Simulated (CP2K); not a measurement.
**GFN2-xTB run of GaCl3 (SMILES [Cl][Ga]([Cl])[Cl])**

Aim: the vertical ionisation energy of GaCl3 at GFN2-xTB, from 2 runs. 

The results are computed with CP2K 2026.2.

**Experimental background.**

**Q: Which species do the values describe?**
A: They describe the GaCl$_3$ monomer in the gas, a planar molecule of $D_{3h}$ symmetry [2]. The vapour can also hold the chlorine-bridged dimer Ga$_2$Cl$_6$, whose bond lengths and frequencies are different and should not be compared with these.

**Q: How long is the Ga–Cl bond?**
A: Gas electron diffraction gives $2.110$ Å, a compiled value [2]. Vibrational averaging makes a diffraction distance of this kind slightly longer than the equilibrium bond length, and the more so in a hot vapour, so a calculated equilibrium length should come out somewhat shorter.

**Q: What are the vibrational frequencies?**
A: Compiled values for the gaseous monomer are $382\ \mathrm{cm^{-1}}$ for $\nu_1$ ($A_1'$), $145\ \mathrm{cm^{-1}}$ for $\nu_2$ ($A_2''$), $450\ \mathrm{cm^{-1}}$ for $\nu_3$ ($E'$) and $128\ \mathrm{cm^{-1}}$ for $\nu_4$ ($E'$) [3]. All four are old values, and that for $\nu_3$ appears to be rounded, so it is the loosest guide of the set. They are observed frequencies, not harmonic ones.

**Q: What does photoelectron spectroscopy show?**
A: Six bands are listed for the gas, with positions that are vertical ionisation energies. Four are assigned to chlorine $\pi$ orbitals, at $11.96$, $12.30$, $12.44$ and $13.20$ eV, and two to $\sigma$ bonding orbitals, at $13.96$ and $16.44$ eV [1]. The second and third bands lie only $0.14$ eV apart, so their order is a delicate matter for a calculation.

**Q: How closely should a calculation match these numbers?**
A: As compiled values, they suit a check of the general structure, the order of the modes and the pattern of ionisation energies, rather than a fine test of method.

Sources

[1] a printed reference work, on photoelectron spectra of gaseous metal halides and oxides
[2] a printed reference work, on gas-phase structures of small inorganic molecules
[3] a printed reference work, on vibrational frequencies of planar XY3 molecules and ions

This is context; the session makes no direct comparison.

## (1) The molecule

GaCl3 has 4 atoms, charge 0, and is taken as a singlet. SMILES: `[Cl][Ga]([Cl])[Cl]`. Geometry: relaxed at PBE0-D4/def2-TZVP.

Bond lengths: Cl1–Ga2 2.112 Å, Ga2–Cl3 2.112 Å, Ga2–Cl4 2.112 Å. Angles: Cl1–Ga2–Cl3 120.0°, Cl1–Ga2–Cl4 120.0°, Cl3–Ga2–Cl4 120.0°.

## (2) A single-point energy at GFN2-xTB

Contents of gas.inp:

```
&GLOBAL
    PROJECT_NAME gas
    RUN_TYPE ENERGY
    PRINT_LEVEL MEDIUM
&END GLOBAL

&FORCE_EVAL
    METHOD Quickstep
    &DFT
        &QS
            METHOD XTB
            EPS_DEFAULT 1.0E-10
            &XTB
                GFN_TYPE TBLITE
                &TBLITE
                    METHOD GFN2
                &END TBLITE
                CHECK_ATOMIC_CHARGES F
            &END XTB
        &END QS
        &POISSON
            PERIODIC NONE
            POISSON_SOLVER ANALYTIC
        &END POISSON
        ! SCF settings
        &SCF
            SCF_GUESS ATOMIC
            EPS_SCF 1.0E-07
            MAX_SCF 150
            ADDED_MOS 8
            &DIAGONALIZATION
                ALGORITHM STANDARD
            &END DIAGONALIZATION
            &MIXING
                METHOD DIRECT_P_MIXING
                ALPHA 0.4
            &END MIXING
            &SMEAR ON
                METHOD FERMI_DIRAC
                ELECTRONIC_TEMPERATURE [K] 300
            &END SMEAR
        &END SCF
        &PRINT
            &MOMENTS
                PERIODIC F
                REFERENCE COM
                MAX_MOMENT 1
            &END MOMENTS
            &MO ON
                ENERGIES T
                OCCUPATION_NUMBERS T
                NDIGITS 6
                &EACH
                    QS_SCF 0
                &END EACH
                ADD_LAST NUMERIC
            &END MO
            &HIRSHFELD OFF
            &END HIRSHFELD
        &END PRINT
    &END DFT
    ! structure
    &SUBSYS
        &CELL
            ABC 11.6 13.6 13.1
            PERIODIC NONE
        &END CELL
        &COORD
            UNIT bohr
            Cl     1.6378256     0.7018443     3.5668581
            Ga     0.0260782    -0.0285349    -0.0096376
            Cl    -0.1706423    -3.7700036    -1.3825236
            Cl    -1.3883818     2.9825547    -2.2130583
        &END COORD
        &TOPOLOGY
            &CENTER_COORDINATES
            &END CENTER_COORDINATES
        &END TOPOLOGY
    &END SUBSYS
&END FORCE_EVAL
```

On the command line:

```sh
$ OMP_NUM_THREADS=1 cp2k.psmp gas.inp > gas.out
```

Standard output:

```text
CP2K| version string:                                       CP2K version 2026.2
[...]
 GLOBAL| Method name                                                        CP2K
[...]
 GLOBAL| Run type                                                         ENERGY
[...]
                             - Atoms:                                          4
[...]
                             - Spherical basis functions:                     36
[...]
 Number of electrons:                                                         24
[...]
  *** SCF run converged in    16 steps ***
[...]
  Fermi energy:                                                -0.34543035750350
[...]
 TB_DIPOLE| Moment [Debye]         -0.00008643      -0.00003923      -0.00019380
 TB_DIPOLE| Derivative [a.u.]       0.00000000       0.00000000       0.00000000
[...]
 ENERGY| Total FORCE_EVAL ( QS ) energy [hartree]            -15.040380451031606
[...]
```

It took 0.22 s on 1 thread of Arm Neoverse V2, shared host.

## (3) The doublet cation at the same level

Contents of calc.inp:

```
&GLOBAL
   PROJECT_NAME calc
   RUN_TYPE ENERGY
   PRINT_LEVEL MEDIUM
&END

&FORCE_EVAL
   METHOD Quickstep
   &DFT
      CHARGE 1
      MULTIPLICITY 2
      LSD T
      ! Quickstep
      &QS
         METHOD XTB
         EPS_DEFAULT 1.0E-10
         &XTB
            GFN_TYPE TBLITE
            &TBLITE
               METHOD GFN2
            &END
            CHECK_ATOMIC_CHARGES F
         &END
      &END
      ! cluster boundary conditions
      &POISSON
         PERIODIC NONE
         POISSON_SOLVER ANALYTIC
      &END
      ! self-consistent field
      &SCF
         SCF_GUESS ATOMIC
         EPS_SCF 1.0E-07
         MAX_SCF 150
         ADDED_MOS 8
         &DIAGONALIZATION
            ALGORITHM STANDARD
         &END
         &MIXING
            METHOD DIRECT_P_MIXING
            ALPHA 0.4
         &END
         &SMEAR ON
            METHOD FERMI_DIRAC
            ELECTRONIC_TEMPERATURE [K] 300
            FIXED_MAGNETIC_MOMENT 1.0
         &END
      &END
      &PRINT
         &MOMENTS
            PERIODIC F
            REFERENCE COM
            MAX_MOMENT 1
         &END
         &MO ON
            ENERGIES T
            OCCUPATION_NUMBERS T
            NDIGITS 6
            &EACH
               QS_SCF 0
            &END
            ADD_LAST NUMERIC
         &END
         &HIRSHFELD OFF
         &END
      &END
   &END
   &SUBSYS
      ! vacuum box
      &CELL
         ABC 11.6 13.6 13.1
         PERIODIC NONE
      &END
      &COORD
         UNIT bohr
         Cl     1.6378256     0.7018443     3.5668581
         Ga     0.0260782    -0.0285349    -0.0096376
         Cl    -0.1706423    -3.7700036    -1.3825236
         Cl    -1.3883818     2.9825547    -2.2130583
      &END
      &TOPOLOGY
         &CENTER_COORDINATES
         &END
      &END
   &END
&END
```

On the command line:

```sh
$ OMP_NUM_THREADS=1 cp2k.psmp -i calc.inp > calc.out 2>&1
```

Standard output:

```text
CP2K| version string:                                       CP2K version 2026.2
[...]
 GLOBAL| Method name                                                        CP2K
[...]
 GLOBAL| Run type                                                         ENERGY
[...]
                             - Atoms:                                          4
[...]
                             - Spherical basis functions:                     36
[...]
 Number of electrons:                                                         12
[...]
  *** SCF run converged in    20 steps ***
[...]
  Fermi energy:                                                -0.60535710040092
[...]
 TB_DIPOLE| Moment [Debye]          0.00016150       0.00000060       0.00006155
 TB_DIPOLE| Derivative [a.u.]       0.00000000       0.00000000       0.00000000
[...]
 ENERGY| Total FORCE_EVAL ( QS ) energy [hartree]            -14.483803605883041
[...]
```

It took 0.24 s on 1 thread of Arm Neoverse V2, shared host.

## (4) Summary of results

Level: GFN2-xTB.

| quantity | value |
| --- | --- |
| singlet GaCl3: total energy | -15.04038 Eh |
| singlet GaCl3: dipole moment (from atomic charges alone) | 0.00 D |
| singlet GaCl3: HOMO energy | -12.40 eV |
| singlet GaCl3: LUMO energy | -8.50 eV |
| singlet GaCl3: HOMO–LUMO gap | 3.90 eV |
| singlet GaCl3: dispersion energy | -10.06 kJ/mol |
| doublet cation: total energy | -14.48380 Eh |
| doublet cation: HOMO energy (highest over α and β) | -18.11 eV |
| doublet cation: LUMO energy (lowest over α and β) | -17.96 eV |
| doublet cation: dispersion energy | -9.38 kJ/mol |
| vertical ionisation energy (to the doublet cation) | 15.145 eV |

**Reading.** The vertical ionisation energy comes to 15.15 eV (349 kcal/mol). No empirical shift is applied, and without it xTB methods put this difference several eV too high.
